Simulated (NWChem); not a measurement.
# doublet [P2]+: levels of theory compared

Aim: a comparison of 6 runs (U-revPBE/def2-TZVPPD, U-r2SCAN/def2-TZVPPD, UBLYP/def2-TZVPPD, UPBE/def2-TZVPPD, USVWN5/def2-TZVPPD, UTPSS/def2-TZVPPD) of doublet [P2]+. 

The calculation is run with NWChem 7.3.0.

**Experimental background.**

Diphosphorus, P₂: measured properties of the free molecule

All the values here are for P₂ in the gas and are taken from reference works.

Spectroscopy gives the geometry and the vibration of the molecule in its electronic ground state, X ¹Σg⁺. Ultraviolet spectroscopy puts the equilibrium P–P distance at 1.8931 Å [8]. Other compiled equilibrium distances are 1.8939 Å [5] and 1.89 Å [7], so the two more closely quoted lengths differ by 0.0008 Å. The harmonic vibrational constant ωₑ is given as 780.89 cm⁻¹ [5] and 780.8 cm⁻¹ [7]. Both are harmonic constants, to be compared with a calculated harmonic frequency; the observed fundamental lies a few cm⁻¹ lower because the bond is anharmonic.

Ionisation of the neutral molecule requires 10.53 eV [9] or 10.56 eV [7], a difference of 0.03 eV.

For dissociation into two phosphorus atoms, the energy D₀ of the ground state is 5.031 eV [5]. A second compilation gives a dissociation energy of 5.03 eV [6], and a third gives a P–P bond energy of 117 kcal/mol [4], or about 5.1 eV. D₀ is counted from the lowest vibrational level, so the well depth from a static calculation has to be reduced by the zero-point energy, about 0.05 eV, before the two are compared.

Thermochemical data give the enthalpy of formation of the gas from white phosphorus. The compiled values are 144.0 ± 2 kJ/mol at 298.15 K [3] and 143.65 ± 2.1 kJ/mol [1], which agree well within their uncertainties. An older value, 33.82 kcal/mol at 298.15 K [2], is lower by roughly 2 kJ/mol. White phosphorus is not the most stable form of the element, and a calculation that takes black phosphorus as its reference should give a larger enthalpy of formation.

Sources

[1] a printed reference work, on standard thermodynamic properties of minerals and elements
[2] a printed reference work, on heats and free energies of formation of compounds
[3] a printed reference work, on standard thermochemical values of elements and compounds
[4] a printed reference work, on lone pairs, electronegativity and diatomic bond energies
[5] a printed reference work, on spectroscopic constants of diatomic molecules
[6] a printed reference work, on electron affinities and diatomic molecule dissociation energies
[7] a printed reference work, on atomic polarizabilities and spectroscopic constants of diatomic molecules
[8] a printed reference work, on gas-phase molecular structures of inorganic molecules
[9] a printed reference work, on ionic radii, ionisation potentials and electron affinities

The runs below aren't set against these values.

### 1 Starting point

The species is [P2]+ (2 atoms), meant as a doublet with charge +1. SMILES of the parent species: `P#P`. The bond length is the one measured for the parent species. That shape belongs to the parent species and isn't relaxed for this state.

Bond lengths: P1–P2 1.893 Å.

### 2 The energy at U-revPBE/def2-TZVPPD (run 1)

Input file p2.nw:

```
start p2
title "P2 energy"
memory 2200 mb
charge 1
geometry units angstrom noautosym nocenter noautoz
 P     0.000000    0.000000    0.000000
 P     0.000000    0.000000    1.893400
end
basis spherical bse
 * library def2-TZVPPD
end
dft
 xc revpbe cpbe96
 mult 2
 grid fine
 convergence energy 1e-08
 maxiter 100
 mulliken
 print low
end
task dft energy
```

Started as:

```
$ nwchem p2.nw > p2.out
```

The program printed:

```text
[...]
 d= 0,ls=0.0,diis     1   -682.0928889727 -7.45D+02  6.28D-03  1.04D+00     2.1
[...]
 d= 0,ls=0.5,diis    15   -682.2031420839 -6.79D-09  4.68D-07  2.33D-09    25.3
[...]
         Total DFT energy =     -682.203142086067
      One electron energy =    -1060.413580115788
           Coulomb energy =      361.370422778065
    Exchange-Corr. energy =      -46.044151340154
 Nuclear repulsion energy =       62.884166591809
[...]
      Total Density - Mulliken Population Analysis
     ---------------------------------------------
    Atom       Charge   Shell Charges
 -----------   ------   -------------------------------------------------------
    1 P   15    14.50   2.01  0.52  1.44  1.24  0.72  0.00  4.17  1.66  0.68  1.54  0.39  0.00  0.04  0.08 -0.01  0.01
    2 P   15    14.50   2.01  0.52  1.44  1.24  0.72  0.00  4.17  1.66  0.68  1.54  0.39  0.00  0.04  0.08 -0.01  0.01
[...]
      <S2> =      0.7540 (Exact =     0.7500)
[...]
```

Wall time 28 s (1 thread of Intel Xeon Platinum 8259CL at 2.50GHz (Skylake/Cascade Lake), shared host); peak memory 0.11 GiB.

### 3 The energy at U-r2SCAN/def2-TZVPPD (run 2)

Input file nw.xyz:

```xyz
2
P2
P      0.000000     0.000000     0.000000
P      0.000000     0.000000     1.893400
```

Input file run.py:

```python
from ase.io import read
from ase.calculators.nwchem import NWChem

atoms = read('nw.xyz')

calc = NWChem(
    label='nw',
    theory='dft',
    memory='2200 mb',
    basis='def2-TZVPPD',
    basispar='spherical bse',
    charge=1,
    dft={'xc': 'r2scan', 'mult': '2', 'grid': 'fine', 'convergence': 'energy 1e-08', 'iterations': '100', 'mulliken': None},
    task='energy',
)
atoms.calc = calc

print(f"energy = {atoms.get_potential_energy():.6f} eV")
```

Started as:

```
$ export ASE_NWCHEM_COMMAND="nwchem PREFIX.nwi > PREFIX.nwo"
$ python run.py
```

The program printed:

```text
energy = -18565.498888 eV
```

The calculator wrote nw.nwi:

```
title "nw"

permanent_dir nw

scratch_dir nw

start nw

geometry units angstrom nocenter noautosym noautoz
  P  0.0000000000000000e+00 0.0000000000000000e+00 0.0000000000000000e+00
  P  0.0000000000000000e+00 0.0000000000000000e+00 1.8934000000000000e+00
end

charge 1

memory 2200 mb

basis spherical bse noprint
   * library def2-TZVPPD
end

dft
  xc r2scan
  mult 2
  grid fine
  convergence energy 1e-08
  iterations 100
  mulliken
end

task dft energy
```

nw.nwo:

```text
Northwest Computational Chemistry Package (NWChem) 7.3.0
             --------------------------------------------------------

           Job information
           ---------------

    nwchem branch   = 7.3.0
    use scalapack   = T
    input           = nw.nwi
    prefix          = nw.
    data base       = nw/nw.db
    status          = startup
    nproc           =        1

           Memory information
           ------------------

[... 5 lines left out ...]
    hardfail = no
[... 33 lines left out ...]
            Nuclear Dipole moment (a.u.)
[... 54 lines left out ...]
          Convergence on density requested:  1.00D-05
[... 22 lines left out ...]
          Convergence aids based upon iterative change in
[... 31 lines left out ...]
 2-e energy   =     302.256556
[... 48 lines left out ...]
           Coulomb energy =      361.377907353227
[... 700 lines left out ...]
                     DFT Final Beta Molecular Orbital Analysis
[... 786 lines left out ...]
     Multipole analysis of the density
     ---------------------------------

     L   x y z        total         alpha         beta         nuclear
     -   - - -        -----         -----         ----         -------
     0   0 0 0      1.000000    -15.000000    -14.000000     30.000000

     1   1 0 0     -0.000002      0.000002     -0.000004      0.000000
[... 8 lines of this table left out ...]
     2   0 0 2     -8.882587   -103.118661    -97.795958    192.032031

 Task  times  cpu:       29.7s     wall:       29.7s
 Total times  cpu:       29.7s     wall:       29.7s
```

Run time: 31 s. Hardware: 1 thread of Intel Xeon Platinum 8259CL at 2.50GHz (Skylake/Cascade Lake), shared host; peak memory 0.11 GiB.

Runs 3 to 5 aren't shown in full; the table further down has their settings and results.

### 4 A single-point energy at UTPSS/def2-TZVPPD (run 6)

Input file p2.xyz:

```xyz
2
P2
P      0.000000     0.000000     0.000000
P      0.000000     0.000000     1.893400
```

Input file p2.nw:

```
start p2
title "P2"
memory 2200 mb
charge 1
geometry units angstrom noautosym nocenter noautoz
  load format xyz p2.xyz
end
basis spherical bse
  * library def2-TZVPPD
end
dft
  xc xtpss03 ctpss03
  mult 2
  grid fine
  convergence energy 1e-08
  maxiter 100
  mulliken
end
task dft energy
```

Started as:

```
$ nwchem p2.nw > p2.out
```

The program printed:

```text
[...]
          Wavefunction type:  spin polarized.
          No. of atoms     :     2
          No. of electrons :    29
[...]
          Charge           :     1
          Spin multiplicity:     2
[...]
          AO basis - number of functions:    96
[...]
              XC Information
              --------------
                  TPSS metaGGA Exchange Functional  1.000
             TPSS03 metaGGA Correlation Functional  1.000
[...]
 d= 0,ls=0.0,diis     1   -682.2614831595 -7.45D+02  6.27D-03  9.38D-01     2.5
[...]
 d= 0,ls=0.5,diis    15   -682.3696311349 -6.39D-09  4.47D-07  2.12D-09    29.8
[...]
         Total DFT energy =     -682.369631136901
      One electron energy =    -1060.427350314187
           Coulomb energy =      361.391453117767
    Exchange-Corr. energy =      -46.217900532290
 Nuclear repulsion energy =       62.884166591810
[...]
      Total Density - Mulliken Population Analysis
     ---------------------------------------------
    Atom       Charge   Shell Charges
 -----------   ------   -------------------------------------------------------
    1 P   15    14.50   2.01  0.53  1.44  1.22  0.75 -0.01  4.17  1.67  0.68  1.55  0.38  0.00  0.04  0.08 -0.01  0.01
    2 P   15    14.50   2.01  0.53  1.44  1.22  0.75 -0.01  4.17  1.67  0.68  1.55  0.38  0.00  0.04  0.08 -0.01  0.01
[...]
      <S2> =      0.7544 (Exact =     0.7500)
[...]
```

Run time: 32 s. Hardware: 1 thread of Intel Xeon Platinum 8259CL at 2.50GHz (Skylake/Cascade Lake), shared host; peak memory 0.11 GiB.

### 5 All runs side by side

```csv
run,level,energy (Eh),⟨S²⟩,wall time
1,U-revPBE/def2-TZVPPD,-682.203142,0.754,28 s
2,U-r2SCAN/def2-TZVPPD,-682.269506,0.757,31 s
3,UBLYP/def2-TZVPPD,-682.344142,0.753,28 s
4,UPBE/def2-TZVPPD,-682.014991,0.753,28 s
5,USVWN5/def2-TZVPPD,-679.813664,0.751,18 s
6,UTPSS/def2-TZVPPD,-682.369631,0.754,32 s
```

### 6 Results

```
                                 quantity          value
                      run 6: total energy  -682.36963 Eh
run 6: HOMO energy (highest over α and β)      -14.30 eV
 run 6: LUMO energy (lowest over α and β)      -13.79 eV
                              run 6: ⟨S²⟩          0.754
```

What this shows: Totals of different functionals can't be ranked against each other. All runs together took 2.7 min, the longest 32 s.
